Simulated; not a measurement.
# CCSD(T)/def2-TZVPP run of CF2 (SMILES F[C]F)

Aim: the energy change on altering one bond length of CF2 at CCSD(T)/def2-TZVPP, from 2 runs. 

The calculation is run with an electronic-structure code.

31 further runs of the same task are left out: 31 set aside as unsound or not needed.

**Experimental background.**

Difluorocarbene is a bent triatomic molecule with a singlet ground state, X ¹A₁. The values below are for the gas and come from reference works.

The rotational constants of the ground vibrational level are A₀ = 2.947 cm⁻¹, B₀ = 0.417 cm⁻¹ and C₀ = 0.365 cm⁻¹ [6], which make the molecule a nearly prolate asymmetric top. The F–C–F angle is 104.9° in the r₀ structure [6], an effective geometry that includes zero-point motion. The electric dipole moment is given as 0.47 D [4] and 0.46 D [5].

The enthalpy of formation from the elements, derived from a photoionization onset, is −199.7 ± 5.6 kJ/mol at 0 K and −199.2 ± 5.6 kJ/mol at 298 K [1]. Another compiled value at 298 K is −194.1 ± 9.2 kJ/mol [3], which agrees within the uncertainties. An old value for 0 K, −43.6 ± 1.5 kcal/mol [2], or about −180 kJ/mol, is less negative than later work indicates, and its stated uncertainty should not be relied on. In a comparison made through atomization energies, the zero-point energy of CF₂, roughly 18 kJ/mol, has to be subtracted from the static binding energy; it is larger than any of these uncertainties.

The electron affinity is listed as 0.165 ± 0.01 eV [8]. This is an older value, and later work gives about 0.18 eV.

In fluorocarbon plasmas, CF₂ has been detected by laser-induced fluorescence with excitation at 226 nm in the A ¹B₁ ← X ¹A₁ system [7]. That wavelength pumps a high vibronic band. It is neither the absorption maximum nor the band origin, which lies near 270 nm, and so is not a vertical or adiabatic excitation energy.

Sources

[1] a printed reference work, on dissociative photoionization thermochemistry of fluorinated ethenes
[2] a printed reference work, on enthalpies of formation of small gas molecules
[3] a printed reference work, on heats of formation of free radicals
[4] a printed reference work, on electric dipole moments of small molecules
[5] a printed reference work, on gas-phase electric dipole moments of small molecules
[6] a printed reference work, on rotational constants and geometry of small molecules
[7] a printed reference work, on laser-induced fluorescence detection of plasma species
[8] a printed reference work, on electron affinities of molecules and radicals

This is context; the session makes no direct comparison.

### Step 1. The molecule

CF2: 3 atoms, total charge 0, spin state singlet. SMILES: `F[C]F`. The shape is that of a PBE0-D4/def2-TZVP optimisation.

Bond lengths: F1–C2 1.296 Å, C2–F3 1.296 Å. Angles: F1–C2–F3 104.7°.

### Step 2. A single-point energy at CCSD(T)/def2-TZVPP

The input, job.yaml:

```yaml
basis:
  gaussian:
    orbitals: def2-TZVPP
crystal:
  periodic: [false, false, false]
  atoms:
    - {symbol: F, position_ang: [0.316310, 0.971410, 0.281600]}
    - {symbol: C, position_ang: [0.382340, -0.318520, 0.175150]}
    - {symbol: F, position_ang: [-0.698640, -0.652890, -0.456750]}
correlation:
  method: ccsd_t
  frozen_orbitals: {C: 1, F: 1}
accuracy: high
scf:
  omitted_lower_state_checks: [cluster_reference, increment]
```

The run is started by

```bash
$ dft run job.yaml --threads 1 --pin off --max-ram 3480MiB --events-out events.jsonl --progress --plain --runs-dir runs
```

Standard output (excerpt; [...] marks lines left out):

```text
Warning: RAYON_NUM_THREADS=1 ignored (pool sized by the plan → 1); use --threads N
Functional definition: HF
  name "HF"
[...]
1489 factors; integrals over basis functions are off by at most 3.6e-9 eV
[...]
mean field -6442.79823842 eV, -236.7684681763 hartree, gradient 2.7e-8 eV, S^2 0.000000; 0 other end points of the search recorded, 0 dependent functions left out; unrestricted orbitals would lower it
3 core orbitals not correlated: weight in the atoms' cores, before any rotation towards them, 1.000 or more for the frozen orbitals, at most 0.000 for the correlated occupied ones
reference -6442.79823842 eV, -236.7684681763 hartree; 9, 9 occupied and 81, 81 virtual orbitals, 1489 factors
second order -17.11731786 eV of doubles, -0.00000000 eV of singles
cycle   1  -16.83379320 eV  change    2.8e-1 eV  update   1.0e-1
[...]
cycle  19  -17.36181784 eV  change   -2.2e-9 eV  update   1.4e-9
perturbative correction -0.60403181 eV, -0.0221977596 hartree
Total energy: -6460.76408806 eV, -237.4287009732 hartree
Checks for a lower state left out: cluster_reference, increment
```

It took 3.3 s on 1 thread of AMD EPYC 9R45 (Zen 5), shared host; peak memory 0.52 GiB.

### Step 3. The distorted shape, same level

The input, in.yaml:

```yaml
crystal:
  periodic: [false, false, false]
  atoms:
    - {symbol: F, position_ang: [0.856799, 1.138595, 0.597549]}
    - {symbol: C, position_ang: [0.922829, -0.151335, 0.491099]}
    - {symbol: F, position_ang: [-0.698640, -0.652890, -0.456750]}
basis:
  gaussian: {orbitals: def2-TZVPP}
correlation: {method: ccsd_t, frozen_orbitals: {C: 1, F: 1}}
accuracy: high
scf: {omitted_lower_state_checks: [cluster_reference, increment]}
```

The run is started by

```bash
$ dft run in.yaml --threads 1 --pin off --max-ram 3480MiB --events-out events.jsonl --progress --plain --runs-dir runs
```

Standard output (excerpt; [...] marks lines left out):

```text
Warning: RAYON_NUM_THREADS=1 ignored (pool sized by the plan → 1); use --threads N
Functional definition: HF
  name "HF"
[...]
1440 factors; integrals over basis functions are off by at most 6.9e-9 eV
[...]
mean field -6439.46400958 eV, -236.6459375266 hartree, gradient 2.9e-8 eV, S^2 0.000000; 0 other end points of the search recorded, 0 dependent functions left out; unrestricted orbitals would lower it
3 core orbitals not correlated: weight in the atoms' cores, before any rotation towards them, 1.000 or more for the frozen orbitals, at most 0.000 for the correlated occupied ones
reference -6439.46400958 eV, -236.6459375266 hartree; 9, 9 occupied and 81, 81 virtual orbitals, 1440 factors
second order -17.83199940 eV of doubles, -0.00000000 eV of singles
cycle   1  -17.06940967 eV  change    7.6e-1 eV  update   1.7e-1
[...]
cycle  30  -17.93576879 eV  change   8.2e-10 eV  update  5.5e-10
perturbative correction -0.83389328 eV, -0.0306450128 hartree
Total energy: -6458.23367165 eV, -237.3357098850 hartree
Checks for a lower state left out: cluster_reference, increment
```

It took 4.2 s on 1 thread of AMD EPYC 9R45 (Zen 5), shared host; peak memory 0.51 GiB.

### Step 4. What came out

At CCSD(T)/def2-TZVPP, 3 core orbitals frozen:

```
                                                         quantity          value
                                        first shape: total energy  -237.42870 Eh
         first shape: correlation energy (3 core orbitals frozen)     -660.2 mEh
                                      first shape: (T) correction     -22.20 mEh
                                       first shape: T1 diagnostic          0.017
                                    distorted shape: total energy  -237.33571 Eh
     distorted shape: correlation energy (3 core orbitals frozen)     -689.8 mEh
                                  distorted shape: (T) correction     -30.65 mEh
                                   distorted shape: T1 diagnostic          0.029
energy change with the C2–F3 bond stretched from 1.296 to 1.944 Å       2.530 eV
```

**Reading.** One bond (distorted shape) is far stretched, which a spin-restricted single reference describes badly; perturbation theory on it can break down and give far too much correlation. With the C2–F3 bond stretched from 1.296 to 1.944 Å the energy rises by 2.53 eV (244 kJ/mol). The first shape isn't relaxed at this level, so the change isn't measured from a minimum. A restricted reference can't describe the breaking bond well at this length. The restricted solution (first shape) is unstable to spin breaking: an unrestricted one lies lower. The triples (first shape) make up 3.4 % of the correlation energy. The T1 diagnostic (distorted shape) of 0.029 is above the customary mark for such species, so a single reference may not serve. The restricted solution (distorted shape) is unstable to spin breaking: an unrestricted one lies lower.
